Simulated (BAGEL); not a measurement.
# SOF2 (thionyl fluoride) at HF/aug-cc-pVDZ (density fitting with qzvpp-jkfit)

What is the vertical singlet–triplet gap of SOF2 (thionyl fluoride) at HF/aug-cc-pVDZ (density fitting with qzvpp-jkfit)? 

Program for the calculation: BAGEL 1.2.2.

16 further runs of the same task are left out: 1 that didn't finish, 15 set aside as unsound or not needed.

**What is known from experiment.**

Rotational spectroscopy of the gas gives, in the A-reduction, $A = 8614.8$ MHz, $B = 8356.95$ MHz and $C = 4952.94$ MHz, as compiled in a reference work [4]. These constants include vibrational averaging, which usually leaves them a few tenths of a percent below those of the static equilibrium structure. That difference far exceeds the last digits quoted, so a calculation without vibrational corrections should not be judged by them.

The molecule is pyramidal, with sulfur at the apex. Compiled bond lengths are $141.2$ pm for S–O [1] and $1.585 \pm 0.005$ Å for S–F [2]. The F–S–O angle is $106.8^\circ$ [1] and the F–S–F angle $92.8 \pm 1^\circ$ [2]. A rigid molecule built from these four values, with the most abundant isotopes, reproduces the three rotational constants to roughly $0.1\,\%$. This shows that the figures are mutually consistent, but not that they are independent.

The total dipole moment is $1.63$ D, also a compiled value [3]. By symmetry it lies in the mirror plane that contains the S–O bond.

The F 1s binding energy depends most on an outside calibration. Gas-phase photoelectron spectroscopy with Mg K$\alpha$ radiation puts it at $693.6$ eV, on a scale where F 1s of CHF$_3$ lies at $694.4$ eV [5]. Any revision of that reference moves the value equally. A Hartree–Fock orbital energy omits the relaxation around the core hole and so overestimates the binding energy.

Sources

[1] a printed reference work, on bond angles and electron pair repulsion in molecules
[2] a printed reference work, on bond lengths and angles of inorganic molecules
[3] a printed reference work, on dielectric and dipole properties of inorganic substances
[4] a printed reference work, on rotational and centrifugal distortion constants of asymmetric rotors
[5] a printed reference work, on fluorine core-level binding energies from photoelectron spectroscopy

This is context; the session makes no direct comparison.

## Step 1: The molecule

The species is SOF2 (4 atoms), meant as a singlet with charge 0. SMILES: `O=S(F)F`. Geometry: relaxed at PBE0-D4/def2-TZVP.

Bond lengths: O1–S2 1.419 Å, S2–F3 1.588 Å, S2–F4 1.588 Å. Angles: O1–S2–F3 106.5°, O1–S2–F4 106.4°, F3–S2–F4 93.0°.

## Step 2: The energy at HF/aug-cc-pVDZ (density fitting with qzvpp-jkfit)

The input, calc.json:

```json
{ "bagel" : [

{
  "title" : "molecule",
  "basis" : "aug-cc-pvdz.json",
  "df_basis" : "qzvpp-jkfit",
  "angstrom" : "true",
  "geometry" : [
    { "atom" : "O", "xyz" : [       0.932400,       0.066600,      -1.017800 ] },
    { "atom" : "S", "xyz" : [      -0.151300,      -0.426200,      -0.245700 ] },
    { "atom" : "F", "xyz" : [      -1.124400,       0.804200,       0.000400 ] },
    { "atom" : "F", "xyz" : [       0.343300,      -0.444600,       1.263100 ] }
  ]
},

{
  "title" : "hf"
},

{
  "title" : "print",
  "file" : "orbitals.molden",
  "orbitals" : "true"
}

]}
```

The basis set aug-cc-pVDZ is read from a file made from the Basis Set Exchange's data (not shown).

On the command line:

```
BAGEL_NUM_THREADS=1 BAGEL calc.json > calc.out
```

Log:

```text
* using 1 threads per process

  ===============================================================
  ===============================================================

  *** Geometry ***

  { "atom" : "O", "xyz" : [      1.761981,      0.125856,     -1.923363 ] },
  { "atom" : "S", "xyz" : [     -0.285916,     -0.805401,     -0.464306 ] },
  { "atom" : "F", "xyz" : [     -2.124808,      1.519718,      0.000756 ] },
  { "atom" : "F", "xyz" : [      0.648743,     -0.840172,      2.386913 ] },

  Number of auxiliary basis functions:      359

  Since a DF basis is specified, we compute 2- and 3-index integrals:
    o Being stored without compression. Storage requirement is 0.026 GB

  Number of basis functions:       96
  Number of electrons      :       42

    * METHOD: MOLECULE                             0.10

  *** RHF ***

  === Nuclear Repulsion ===
   193.9295171332

      * DIIS with orbital gradients will be used.

  === RHF iteration (aug-cc-pvdz.json) ===
      0       -670.89957032          0.02082789           0.03
      1       -671.06660092          0.01740165           0.03
      2       -671.23504509          0.00157871           0.03
      3       -671.23734041          0.00070916           0.03
      4       -671.23783974          0.00021279           0.03
      5       -671.23791598          0.00007296           0.03
      6       -671.23792669          0.00002136           0.03
      7       -671.23792736          0.00000441           0.03
      8       -671.23792739          0.00000179           0.03
      9       -671.23792740          0.00000084           0.03
     10       -671.23792740          0.00000033           0.03
     11       -671.23792740          0.00000017           0.03
     12       -671.23792740          0.00000007           0.03
     13       -671.23792740          0.00000002           0.03
     14       -671.23792740          0.00000001           0.03
    * SCF iteration converged.

    * Permanent dipole moment:
           (    0.547133,     0.623538,    -0.019061) a.u.

    * METHOD: HF                                   0.55

    * METHOD: PRINT                                0.01

  ===============================================================
```

It took 0.96 s on 1 thread of Intel Xeon 6975P-C (Granite Rapids), shared host; peak memory 0.097 GiB.

## Step 3: The triplet at the same level

The input, job.json:

```json
{ "bagel": [

{
  "title": "molecule",
  "basis": "aug-cc-pvdz.json",
  "df_basis": "qzvpp-jkfit",
  "angstrom": true,
  "geometry": [
    { "atom": "O", "xyz": [    0.932400,    0.066600,   -1.017800 ] },
    { "atom": "S", "xyz": [   -0.151300,   -0.426200,   -0.245700 ] },
    { "atom": "F", "xyz": [   -1.124400,    0.804200,    0.000400 ] },
    { "atom": "F", "xyz": [    0.343300,   -0.444600,    1.263100 ] }
  ]
},
{ "title": "uhf", "nopen": 2 },
{ "title": "print", "file": "orbitals.molden", "orbitals": true }

]}
```

The basis set aug-cc-pVDZ is read from a file made from the Basis Set Exchange's data (not shown).

On the command line:

```
BAGEL_NUM_THREADS=1 BAGEL job.json > job.out
```

Log:

```text
* using 1 threads per process

  ===============================================================
  ===============================================================

  *** Geometry ***

  { "atom" : "O", "xyz" : [      1.761981,      0.125856,     -1.923363 ] },
  { "atom" : "S", "xyz" : [     -0.285916,     -0.805401,     -0.464306 ] },
  { "atom" : "F", "xyz" : [     -2.124808,      1.519718,      0.000756 ] },
  { "atom" : "F", "xyz" : [      0.648743,     -0.840172,      2.386913 ] },

  Number of auxiliary basis functions:      359

  Since a DF basis is specified, we compute 2- and 3-index integrals:
    o Being stored without compression. Storage requirement is 0.026 GB

  Number of basis functions:       96
  Number of electrons      :       42

    * METHOD: MOLECULE                             0.10

  *** Open-shell HF ***

  === Nuclear Repulsion ===
   193.9295171332

      * DIIS with orbital gradients will be used.

  === UHF iteration (aug-cc-pvdz.json) ===
      0       -670.69772258          0.03886966           0.07
      1       -670.86970431          0.03265528           0.07
      2       -670.95665088          0.02160735           0.07
      3       -671.03781651          0.00165190           0.07
      4       -671.03987120          0.00103097           0.07
      5       -671.04112736          0.00070674           0.07
      6       -671.04179983          0.00067914           0.07
      7       -671.04337431          0.00062630           0.07
      8       -671.04613759          0.00040822           0.06
      9       -671.04632451          0.00029606           0.06
     10       -671.04666721          0.00016870           0.06
     11       -671.04670439          0.00006816           0.06
     12       -671.04672127          0.00004074           0.06
     13       -671.04672723          0.00002335           0.06
     14       -671.04672893          0.00001246           0.06
     15       -671.04672945          0.00000647           0.06
     16       -671.04672957          0.00000340           0.06
     17       -671.04672961          0.00000141           0.06
     18       -671.04672962          0.00000073           0.06
     19       -671.04672962          0.00000045           0.06
     20       -671.04672962          0.00000023           0.06
     21       -671.04672962          0.00000015           0.06
     22       -671.04672962          0.00000011           0.06
     23       -671.04672962          0.00000009           0.06
     24       -671.04672962          0.00000007           0.06
     25       -671.04672962          0.00000005           0.06
     26       -671.04672962          0.00000004           0.06
     27       -671.04672962          0.00000002           0.07
     28       -671.04672962          0.00000001           0.07
     29       -671.04672962          0.00000001           0.06
    * SCF iteration converged.

    * S^2 (UHF) is 2.0570

    * Permanent dipole moment:
           (    0.062370,     0.210420,     0.135657) a.u.

    * METHOD: UHF                                  2.00

    * METHOD: PRINT                                0.01

  ===============================================================
```

Run time: 2.4 s. Hardware: 1 thread of Intel Xeon 6975P-C (Granite Rapids), shared host; peak memory 0.097 GiB.

## Step 4: Summary of results

Level: HF/aug-cc-pVDZ (density fitting with qzvpp-jkfit).

| quantity | value |
| --- | --- |
| singlet: total energy | -671.23793 Eh |
| singlet: dipole moment | 2.11 D |
| singlet: HOMO energy | -13.56 eV |
| singlet: LUMO energy | 1.82 eV |
| singlet: HOMO–LUMO gap | 15.37 eV |
| triplet: total energy | -671.04673 Eh |
| triplet: dipole moment | 0.66 D |
| triplet: ⟨S²⟩ | 2.057 |
| vertical energy of the triplet above the singlet | 5.203 eV |

**Reading.** At this shape the triplet lies 5.20 eV (120 kcal/mol) above the singlet.
